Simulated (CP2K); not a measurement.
# B3LYP/6-31G(d) (spherical functions) run of SiH2 (SMILES [SiH2])

Aim: the vertical electron affinity of SiH2 at B3LYP/6-31G* (spherical functions), from 2 runs. 

Program for the calculation: CP2K 2026.2.

2 further runs of the same task are left out: 2 set aside as unsound or not needed.

**What is known from experiment.**

Silylene is a bent molecule with a singlet ground state, in which silicon keeps a lone pair of largely s character and binds the two hydrogens mainly through its p orbitals, so that the H–Si–H angle lies close to a right angle. Reference works give this angle as 92.5° [1] and, for the effective r₀ structure, 92.1° [4]; the Si–H bond length is given as 0.1516 nm [1].

The compiled rotational constants of the ground vibrational level are A₀ = 8.096 cm⁻¹, B₀ = 7.021 cm⁻¹ and C₀ = 3.700 cm⁻¹ [4]. Zero-point motion lowers them slightly, by roughly 2% or less, from the constants of the static equilibrium geometry.

The lone pair also governs the lowest singlet excitation, Ã ¹B₁ ← X̃¹A₁, which promotes one of its electrons into the empty out-of-plane p orbital. Laser-induced fluorescence in silane or disilane plasmas uses excitation at 580 nm [5]. This wavelength pumps a single vibronic band, and is neither an absorption maximum nor a vertical excitation energy.

For the energy of forming the molecule from the elements, a reference work gives an enthalpy of 273 ± 2 kJ/mol for the singlet at 298 K [3]. Older compiled values are lower: kinetic work is quoted at 243, 248, 254 ± 5 and 256 ± 5 kJ/mol [1], and another compilation gives 245.2 ± 15 kJ/mol at 298 K [2]. Later work supports a value near 273 kJ/mol, which is therefore the one to set beside a calculation. The comparison requires the singlet state, since the triplet lies well above it. As compiled figures, these values suit a general check of structure and energetics better than a fine test of method.

Sources

[1] a printed reference work, on structures and heats of formation of silylenes
[2] a printed reference work, on heats of formation of free radicals
[3] a printed reference work, on enthalpies of formation of free radicals
[4] a printed reference work, on rotational constants and geometry of small molecules
[5] a printed reference work, on laser-induced fluorescence detection of plasma species

This is context; the session makes no direct comparison.

## Step 1: The system as given

The species is SiH2 (3 atoms), meant as a singlet with charge 0. SMILES: `[SiH2]`. Geometry: relaxed at PBE0-D4/def2-TZVP.

Bond lengths: Si1–H2 1.525 Å, Si1–H3 1.525 Å. Angles: H2–Si1–H3 91.2°.

## Step 2: The energy at B3LYP/6-31G(d) (spherical functions)

Contents of mol.inp:

```
&GLOBAL
 PROJECT_NAME mol
 RUN_TYPE ENERGY
 PRINT_LEVEL MEDIUM
&END GLOBAL

&FORCE_EVAL
 METHOD Quickstep
 &DFT
  BASIS_SET_FILE_NAME ./6_31gs.basis
  POTENTIAL_FILE_NAME POTENTIAL
  CHARGE 0
  MULTIPLICITY 1
  &QS
   METHOD GAPW
   EPS_DEFAULT 1.0E-10
  &END QS
  &MGRID
   CUTOFF 280
   REL_CUTOFF 50
   NGRIDS 4
  &END MGRID
  &POISSON
   PERIODIC NONE
   POISSON_SOLVER WAVELET
  &END POISSON
  &SCF
   SCF_GUESS ATOMIC
   EPS_SCF 1.0E-07
   MAX_SCF 150
   ADDED_MOS 5
   &DIAGONALIZATION
    ALGORITHM STANDARD
   &END DIAGONALIZATION
   &MIXING
    METHOD DIRECT_P_MIXING
    ALPHA 0.4
   &END MIXING
  &END SCF
  &XC
   &XC_FUNCTIONAL
    &HYB_GGA_XC_B3LYP
    &END HYB_GGA_XC_B3LYP
   &END XC_FUNCTIONAL
   &HF
    FRACTION 0.2
    &SCREENING
     EPS_SCHWARZ 1.0E-10
     SCREEN_ON_INITIAL_P F
    &END SCREENING
    &INTERACTION_POTENTIAL
     POTENTIAL_TYPE COULOMB
    &END INTERACTION_POTENTIAL
    &MEMORY
     MAX_MEMORY 1050
    &END MEMORY
   &END HF
  &END XC
  &PRINT
   &MOMENTS
    PERIODIC F
    REFERENCE COM
    MAX_MOMENT 1
   &END MOMENTS
   &MO ON
    ENERGIES T
    OCCUPATION_NUMBERS T
    NDIGITS 6
    &EACH
     QS_SCF 0
    &END EACH
    ADD_LAST NUMERIC
   &END MO
   &LOWDIN ON
   &END LOWDIN
   &HIRSHFELD OFF
   &END HIRSHFELD
  &END PRINT
 &END DFT
 &SUBSYS
  &CELL
   ABC [angstrom] 11.6 11.6 11.6
   PERIODIC NONE
  &END CELL
  &COORD
   Si    -0.491200     0.468600    -0.213600
   H      0.840300     0.578600     0.522500
   H     -0.349100    -1.047200    -0.308900
  &END COORD
  &TOPOLOGY
   &CENTER_COORDINATES
   &END CENTER_COORDINATES
  &END TOPOLOGY
  &KIND Si
   BASIS_SET 6-31Gs
   POTENTIAL ALL
   LEBEDEV_GRID 194
   RADIAL_GRID 100
  &END KIND
  &KIND H
   BASIS_SET 6-31Gs
   POTENTIAL ALL
   LEBEDEV_GRID 194
   RADIAL_GRID 100
  &END KIND
 &END SUBSYS
&END FORCE_EVAL
```

On the command line:

```sh
$ OMP_NUM_THREADS=1 cp2k.psmp -i mol.inp > mol.out 2>&1
```

The log of the run:

```text
CP2K| version string:                                       CP2K version 2026.2
[...]
 GLOBAL| Method name                                                        CP2K
[...]
 GLOBAL| Run type                                                         ENERGY
[...]
 DFT| Spin restricted Kohn-Sham (RKS) calculation                            RKS
 DFT| Multiplicity                                                             1
[...]
 DFT| Charge                                                                   0
[...]
 FUNCTIONAL| HYB_GGA_XC_B3LYP:
[...]
 QS| Method:                                                                GAPW
[...]
 QS| Density cutoff [a.u.]:                                                140.0
[...]
 QS| Relative density cutoff [a.u.]:                                        25.0
[...]
                             - Atoms:                                          3
[...]
                             - Spherical basis functions:                     22
[...]
 Number of electrons:                                                         16
[...]
     1 P_Mix/Diag. 0.40E+00    4.5     0.32558080      -290.5185348166 -2.91E+02
[...]
    12 DIIS/Diag.  0.99E-08    3.0     0.00000001      -290.6114143280 -1.71E-13
  *** SCF run converged in    12 steps ***
[...]
  Overlap energy of the core charge distribution:               0.00000002388461
  Self energy of the core charge distribution:               -128.48135516246634
  Core Hamiltonian energy:                                   -160.97822760551463
  Hartree energy:                                              35.51191316161256
  Exchange-correlation energy:                                 -5.18125133473684
  Hartree-Fock Exchange energy:                                -4.19704417988856
[...]
                     Mulliken Population Analysis
 #  Atom  Element  Kind  Atomic population                           Net charge
       1     Si       1         13.810993                              0.189007
       2     H        2          1.094503                             -0.094503
       3     H        2          1.094503                             -0.094503
 # Total charge                             16.000000                 -0.000000
[...]
  Dipole moment [Debye]
    X=  0.3087793E+00 Y= -0.2945180E+00 Z=  0.1343107E+00  Total=      0.4473532
 ENERGY| Total FORCE_EVAL ( QS ) energy [hartree]           -290.611414328013268
[...]
```

Wall time 41 s (1 thread of Intel Xeon Platinum 8259CL at 2.50GHz (Skylake/Cascade Lake), shared host); peak memory 0.82 GiB.

## Step 3: The doublet anion, same level

Contents of molecule.xyz:

```xyz
3

Si    -0.491200     0.468600    -0.213600
H      0.840300     0.578600     0.522500
H     -0.349100    -1.047200    -0.308900
```

Contents of qs.inp:

```
&FORCE_EVAL
   METHOD QS
   &DFT
      BASIS_SET_FILE_NAME ./6_31gs.basis
      POTENTIAL_FILE_NAME POTENTIAL
      CHARGE -1
      MULTIPLICITY 2
      UKS T
      # Quickstep
      &QS
         METHOD GAPW
         EPS_DEFAULT 1.0E-10
      &END QS
      # real-space grids
      &MGRID
         CUTOFF 280
         REL_CUTOFF 50
         NGRIDS 4
      &END MGRID
      # isolated system
      &POISSON
         PERIODIC NONE
         POISSON_SOLVER WAVELET
      &END POISSON
      # SCF settings
      &SCF
         SCF_GUESS ATOMIC
         EPS_SCF 1.0E-07
         MAX_SCF 100
         ADDED_MOS 3
         &DIAGONALIZATION
            ALGORITHM STANDARD
         &END DIAGONALIZATION
         &MIXING
            METHOD DIRECT_P_MIXING
            ALPHA 0.4
         &END MIXING
      &END SCF
      &XC
         &XC_FUNCTIONAL
            &HYB_GGA_XC_B3LYP
            &END HYB_GGA_XC_B3LYP
         &END XC_FUNCTIONAL
         # exact exchange
         &HF
            FRACTION 0.2
            &SCREENING
               EPS_SCHWARZ 1.0E-10
            &END SCREENING
            &MEMORY
               MAX_MEMORY 1050
            &END MEMORY
         &END HF
      &END XC
      # extra output
      &PRINT
         &MOMENTS
            PERIODIC F
            REFERENCE COM
            MAX_MOMENT 1
         &END MOMENTS
         &MO ON
            ENERGIES T
            OCCUPATION_NUMBERS T
            NDIGITS 6
            &EACH
               QS_SCF 0
            &END EACH
            ADD_LAST NUMERIC
         &END MO
         &LOWDIN ON
         &END LOWDIN
         &HIRSHFELD OFF
         &END HIRSHFELD
      &END PRINT
   &END DFT
   &SUBSYS
      &CELL
         ABC 11.6 11.6 11.6
         PERIODIC NONE
      &END CELL
      &TOPOLOGY
         COORD_FILE_NAME molecule.xyz
         COORD_FILE_FORMAT XYZ
         &CENTER_COORDINATES
         &END CENTER_COORDINATES
      &END TOPOLOGY
      &KIND Si
         BASIS_SET 6-31Gs
         POTENTIAL ALL
         LEBEDEV_GRID 194
         RADIAL_GRID 100
      &END KIND
      &KIND H
         BASIS_SET 6-31Gs
         POTENTIAL ALL
         LEBEDEV_GRID 194
         RADIAL_GRID 100
      &END KIND
   &END SUBSYS
&END FORCE_EVAL

&GLOBAL
   PROJECT_NAME qs
   RUN_TYPE ENERGY
   PRINT_LEVEL MEDIUM
&END GLOBAL
```

On the command line:

```sh
$ OMP_NUM_THREADS=1 cp2k.psmp -i qs.inp -o qs.out
```

The log of the run:

```text
CP2K| version string:                                       CP2K version 2026.2
[...]
 GLOBAL| Method name                                                        CP2K
[...]
 GLOBAL| Run type                                                         ENERGY
[...]
 DFT| Spin unrestricted (spin-polarized) Kohn-Sham calculation               UKS
 DFT| Multiplicity                                                             2
[...]
 DFT| Charge                                                                  -1
[...]
 FUNCTIONAL| HYB_GGA_XC_B3LYP:
[...]
 QS| Method:                                                                GAPW
[...]
 QS| Density cutoff [a.u.]:                                                140.0
[...]
 QS| Relative density cutoff [a.u.]:                                        25.0
[...]
                             - Atoms:                                          3
[...]
                             - Spherical basis functions:                     22
[...]
 Number of electrons:                                                          9
[...]
     1 P_Mix/Diag. 0.40E+00    6.6     0.53633109      -300.4922311827 -3.00E+02
[...]
    15 DIIS/Diag.  0.25E-07    5.5     0.00000002      -290.6405610020  5.12E-13
  *** SCF run converged in    15 steps ***
[...]
  Overlap energy of the core charge distribution:               0.00000002388461
  Self energy of the core charge distribution:               -128.48135516246634
  Core Hamiltonian energy:                                   -160.83781209365264
  Hartree energy:                                              35.55523212100589
  Exchange-correlation energy:                                 -5.35297380463665
  Hartree-Fock Exchange energy:                                -4.23755883737163
[...]
  Ideal and single determinant S**2 :                    0.750000       0.753384
[...]
                     Mulliken Population Analysis
 #  Atom  Element  Kind  Atomic population (alpha,beta) Net charge  Spin moment
       1     Si       1         7.870318     6.807133    -0.677451     1.063185
       2     H        2         0.564845     0.596424    -0.161268    -0.031579
       3     H        2         0.564838     0.596443    -0.161281    -0.031605
 # Total charge and spin        9.000000     8.000000    -1.000000     1.000000
[...]
  Dipole moment [Debye]
    X=  0.4012223E+00 Y= -0.3826745E+00 Z=  0.1745177E+00  Total=      0.5812706
 ENERGY| Total FORCE_EVAL ( QS ) energy [hartree]           -290.640561001974618
[...]
```

Wall time 87 s (1 thread of Intel Xeon Platinum 8259CL at 2.50GHz (Skylake/Cascade Lake), shared host); peak memory 1 GiB.

## Step 4: What came out

Level: B3LYP/6-31G* (spherical functions).

| quantity | value |
| --- | --- |
| singlet SiH2: total energy | -290.61141 Eh |
| singlet SiH2: dipole moment | 0.45 D |
| singlet SiH2: HOMO energy | -6.59 eV |
| singlet SiH2: LUMO energy | -3.24 eV |
| singlet SiH2: HOMO–LUMO gap | 3.35 eV |
| doublet anion: total energy | -290.64056 Eh |
| doublet anion: HOMO energy (highest over α and β) | 1.71 eV |
| doublet anion: LUMO energy (lowest over α and β) | 4.30 eV |
| doublet anion: ⟨S²⟩ | 0.753 |
| vertical electron affinity (to the doublet anion) | 0.793 eV |

In words: At fixed nuclei the extra electron is bound by 0.79 eV (76.5 kJ/mol). The basis has no diffuse functions, so the error can be as large as this value. The HOMO (doublet anion) lies at positive energy, 1.71 eV; only total energies tell whether the electron is bound.
